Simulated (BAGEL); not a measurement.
# CASSCF(6,4)/ANO-RCC-VDZP (DKH2, density fitting with AutoAux) run of CsF (SMILES [F][Cs])

What is the energy change on altering one bond length of CsF at CASSCF(6,4)/ANO-RCC-VDZP (DKH2, density fitting with AutoAux)? 

The calculation is run with BAGEL 1.2.2.

**Experimental background.**

Caesium fluoride, CsF: the free molecule in the gas phase

All values here are taken from reference works.

Microwave spectroscopy gives an equilibrium Cs–F distance $r_e$ of $2.3454$ Å [4]. Another compilation lists the equilibrium distance as $2.35$ Å [3], and a third gives an average bond length of $2.347$ Å [2]. The equilibrium distance corresponds to the minimum of a calculated potential curve, whereas averaging over zero-point motion lengthens the bond by a few thousandths of an ångström.

Electrical or spectroscopic measurement gives a dipole moment of $7.884$ D [2]. The compiled values of $7.88$ D [3] and $7.9$ D [1] agree with it to within rounding. Zero-point vibration makes the dipole moment of the ground vibrational level slightly larger than that computed at the equilibrium distance.

Ion appearance measurements on the vapour place the threshold for forming the parent ion CsF$^+$ at $8.75 \pm 0.1$ eV [5].

Thermochemical experiment gives $116.2$ kcal/mol for atomization to Cs and F [6], or about $5.0$ eV. This is an old value, and later work gives about $122$ kcal/mol. Two further compiled bond energies are $502$ kJ/mol [7], about $5.2$ eV, and $127$ kcal/mol [8], about $5.5$ eV. Both are also old: later values are somewhat higher than the first, near $519$ kJ/mol, and slightly lower than the second. A calculated dissociation energy is therefore better compared with the later values, at about $5.3$ to $5.4$ eV, than with any of these three.

Sources

[1] a printed reference work, on ionic character and dipole moments of diatomics
[2] a printed reference work, on dipole moments and ionic character of diatomics
[3] a printed reference work, on bond lengths and dipole moments of small molecules
[4] a printed reference work, on gas-phase structures of small inorganic molecules
[5] a printed reference work, on appearance potentials of alkali halide vapours
[6] a printed reference work, on bond energies and atomization of binary compounds
[7] a printed reference work, on melting points, boiling points and bond dissociation energies
[8] a printed reference work, on polar covalence and bond energies of gaseous halides

This is context; the session makes no direct comparison.

## (1) The molecule

CsF has 2 atoms, charge 0, and is taken as a singlet. SMILES: `[F][Cs]`. The bond length is the measured one.

Bond lengths: F1–Cs2 2.345 Å.

## (2) Energy and forces at CASSCF(6,4)/ANO-RCC-VDZP (DKH2, density fitting with AutoAux)

File job.json:

```json
{ "bagel" : [

{
  "title" : "molecule",
  "basis" : "ano-rcc-vdzp.json",
  "df_basis" : "ano-rcc-vdzp-autoaux.json",
  "angstrom" : "true",
  "dkh" : "true",
  "geometry" : [
    { "atom" : "F", "xyz" : [       0.000000,       0.000000,       0.000000 ] },
    { "atom" : "Cs", "xyz" : [       0.000000,       0.000000,       2.345351 ] }
  ]
},

{
  "title" : "hf",
  "charge" : 0
},

{
  "title" : "force",
  "method" : [
    {
      "title" : "casscf",
      "nstate" : 1,
      "nact" : 4,
      "nclosed" : 29,
      "charge" : 0,
      "maxiter" : 200,
      "natocc" : "true"
    }
  ]
}

]}
```

The basis set ANO-RCC-VDZP is read from a file made from the Basis Set Exchange's data (not shown).

Run with:

```console
BAGEL_NUM_THREADS=1 BAGEL job.json > job.out
```

Output:

```text
* using 1 threads per process

  ===============================================================
  ===============================================================

  *** Geometry ***

  { "atom" : "F", "xyz" : [      0.000000,      0.000000,      0.000000 ] },
  { "atom" : "Cs", "xyz" : [      0.000000,      0.000000,      4.432071 ] },

  Number of auxiliary basis functions:      759

  Since a DF basis is specified, we compute 2- and 3-index integrals:
    o Being stored without compression. Storage requirement is 0.023 GB

  Number of basis functions:       61
  Number of electrons      :       64

    * METHOD: MOLECULE                             0.82

  *** RHF ***

  === Nuclear Repulsion ===
   111.6859349759

      * DIIS with orbital gradients will be used.

  === RHF iteration (ano-rcc-vdzp.json) ===
      0      -7880.17184214          0.02665388           0.15
      1      -7880.23030340          0.02623750           0.13
      2      -7880.43253514          0.00108349           0.14
      3      -7880.43307018          0.00021056           0.13
      4      -7880.43310224          0.00004872           0.15
      5      -7880.43310409          0.00000829           0.14
      6      -7880.43310418          0.00000187           0.14
      7      -7880.43310418          0.00000040           0.14
      8      -7880.43310418          0.00000015           0.14
      9      -7880.43310418          0.00000002           0.14
     10      -7880.43310418          0.00000000           0.14
    * SCF iteration converged.

    * Permanent dipole moment:
           (    0.000000,     0.000000,    -3.598684) a.u.

    * METHOD: HF                                   2.75

  The gradients will be computed analytically.
  ---------------------------
      CASSCF calculation
  ---------------------------

    * nstate   :      1
    * nclosed  :     29
    * nact     :      4
    * nvirt    :     28
  === CASSCF iteration (ano-rcc-vdzp.json) ===

    * Using the second-order algorithm

      0  0     -7880.43310708     2.63e-06      0.06

      1  0     -7880.43983918     1.31e-03      0.50

      2  0     -7880.44492106     1.25e-03      0.64

      3  0     -7880.44604170     1.92e-04      0.66

      4  0     -7880.44611739     1.03e-04      0.64

      5  0     -7880.44612388     4.88e-05      0.65

      6  0     -7880.44612442     2.05e-05      0.63

      7  0     -7880.44612448     8.12e-06      0.69

      8  0     -7880.44612449     3.12e-06      0.67

      9  0     -7880.44612449     1.18e-06      0.68

     10  0     -7880.44612449     4.44e-07      0.67

     11  0     -7880.44612449     1.67e-07      0.70

     12  0     -7880.44612449     6.25e-08      0.67

     13  0     -7880.44612449     2.36e-08      0.61

     14  0     -7880.44612449     8.82e-09      0.55

    * Second-order optimization converged. *

     guess   0:   closed 111.                 open ....

  === FCI iteration ===

      0  0     -7880.43292738     4.59e-02      0.00
      1  0     -7880.44602084     3.12e-03      0.00
      2  0     -7880.44612428     1.70e-04      0.00
      3  0 *   -7880.44612449     5.04e-14      0.00

     * ci vector, state   0, <S^2> = 0.0000
       222.    -0.9974157433
       22.2     0.0709581326

  * Nuclear energy gradient

    o Atom   0
        x          0.0000000000
        y          0.0000000000
        z          0.0286494715
    o Atom   1
        x         -0.0000000000
        y         -0.0000000000
        z         -0.0286494849
  * Gradient computed with                              7.08

    * METHOD: FORCE                               16.66

  ===============================================================
```

Run time: 21 s. Hardware: 1 thread of AMD EPYC 7R43 (Zen 3), shared host; peak memory 0.23 GiB.

## (3) The distorted shape

File job.json:

```json
{ "bagel": [

{
  "title": "molecule",
  "basis": "ano-rcc-vdzp.json",
  "df_basis": "ano-rcc-vdzp-autoaux.json",
  "angstrom": "true",
  "dkh": "true",
  "geometry": [
    { "atom": "F", "xyz": [    0.000000,    0.000000,   -1.172649 ] },
    { "atom": "Cs", "xyz": [    0.000000,    0.000000,    2.345351 ] }
  ]
},
{
  "title": "hf"
},
{
  "title": "force",
  "method": [
    {
      "title": "casscf",
      "nstate": 1,
      "nact": 4,
      "nclosed": 29,
      "maxiter": 200,
      "natocc": "true"
    }
  ]
}

]}
```

The basis set ANO-RCC-VDZP is read from a file made from the Basis Set Exchange's data (not shown).

Run with:

```console
BAGEL_NUM_THREADS=1 BAGEL job.json > job.out
```

Output:

```text
* using 1 threads per process

  ===============================================================
  ===============================================================

  *** Geometry ***

  { "atom" : "F", "xyz" : [      0.000000,      0.000000,     -2.215985 ] },
  { "atom" : "Cs", "xyz" : [      0.000000,      0.000000,      4.432071 ] },

  Number of auxiliary basis functions:      759

  Since a DF basis is specified, we compute 2- and 3-index integrals:
    o Being stored without compression. Storage requirement is 0.023 GB

  Number of basis functions:       61
  Number of electrons      :       64

    * METHOD: MOLECULE                             0.91

  *** RHF ***

  === Nuclear Repulsion ===
    74.4578508475

      * DIIS with orbital gradients will be used.

  === RHF iteration (ano-rcc-vdzp.json) ===
      0      -7880.14462919          0.02598615           0.15
      1      -7880.12139559          0.02904932           0.14
      2      -7880.39784471          0.00138000           0.15
      3      -7880.39884816          0.00019971           0.15
      4      -7880.39890497          0.00003607           0.15
      5      -7880.39890813          0.00000583           0.14
      6      -7880.39890821          0.00000121           0.14
      7      -7880.39890821          0.00000041           0.14
      8      -7880.39890821          0.00000010           0.14
      9      -7880.39890821          0.00000003           0.14
     10      -7880.39890821          0.00000001           0.14
    * SCF iteration converged.

    * Permanent dipole moment:
           (    0.000000,    -0.000000,    -6.261704) a.u.

    * METHOD: HF                                   2.79

  The gradients will be computed analytically.
  ---------------------------
      CASSCF calculation
  ---------------------------

    * nstate   :      1
    * nclosed  :     29
    * nact     :      4
    * nvirt    :     28
  === CASSCF iteration (ano-rcc-vdzp.json) ===

    * Using the second-order algorithm

      0  0     -7880.39890919     1.44e-06      0.06

      1  0     -7880.39943375     4.57e-04      0.52

      2  0     -7880.41262106     1.07e-03      0.58

      3  0     -7880.41363097     4.69e-04      0.62

      4  0     -7880.40915648     2.13e-03      0.64

      5  0     -7880.41341186     3.58e-04      0.56

      6  0     -7880.41407640     1.22e-04      0.62

      7  0     -7880.41419127     1.30e-04      0.57

      8  0     -7880.41420853     9.46e-05      0.62

      9  0     -7880.41421142     5.67e-05      0.66

     10  0     -7880.41421207     3.11e-05      0.70

     11  0     -7880.41421224     1.64e-05      0.68

     12  0     -7880.41421228     8.56e-06      0.71

     13  0     -7880.41421229     4.44e-06      0.70

     14  0     -7880.41421229     2.29e-06      0.70

     15  0     -7880.41421229     1.18e-06      0.67

     16  0     -7880.41421229     6.11e-07      0.69

     17  0     -7880.41421230     3.15e-07      0.62

     18  0     -7880.41421230     1.63e-07      0.65

     19  0     -7880.41421230     8.40e-08      0.60

     20  0     -7880.41421230     4.33e-08      0.62

     21  0     -7880.41421230     2.24e-08      0.57

     22  0     -7880.41421230     1.16e-08      0.57

     23  0     -7880.41421230     5.96e-09      0.52

    * Second-order optimization converged. *

     guess   0:   closed 111.                 open ....

  === FCI iteration ===

      0  0     -7880.39843638     4.45e-02      0.00
      1  0     -7880.41400122     3.94e-03      0.00
      2  0     -7880.41421190     2.07e-04      0.00
      3  0 *   -7880.41421230     3.68e-15      0.00

     * ci vector, state   0, <S^2> = -0.0000
       222.    -0.9960697524
       22.2     0.0877811723

  * Nuclear energy gradient

    o Atom   0
        x          0.0000000000
        y         -0.0000000000
        z         -0.0223149271
    o Atom   1
        x         -0.0000000000
        y          0.0000000000
        z          0.0223149136
  * Gradient computed with                              7.20

    * METHOD: FORCE                               22.14

  ===============================================================
```

Wall time 26 s (1 thread of AMD EPYC 7R43 (Zen 3), shared host); peak memory 0.22 GiB.

## (4) Summary of results

At CASSCF(6,4)/ANO-RCC-VDZP (DKH2, density fitting with AutoAux):

| quantity | value |
| --- | --- |
| first shape: total energy | -7880.44612 Eh |
| first shape: largest force on an atom | 1.473 eV/Å |
| distorted shape: total energy | -7880.41421 Eh |
| distorted shape: largest force on an atom | 1.147 eV/Å |
| energy change with the F1–Cs2 bond stretched from 2.345 to 3.518 Å | 0.868 eV |

**Reading.** With the F1–Cs2 bond stretched from 2.345 to 3.518 Å the energy rises by 0.87 eV (83.8 kJ/mol). The first shape isn't relaxed at this level, so the change isn't measured from a minimum. The largest force (first shape) is 1.47 eV/Å: the shape isn't a stationary point for this species at this level.
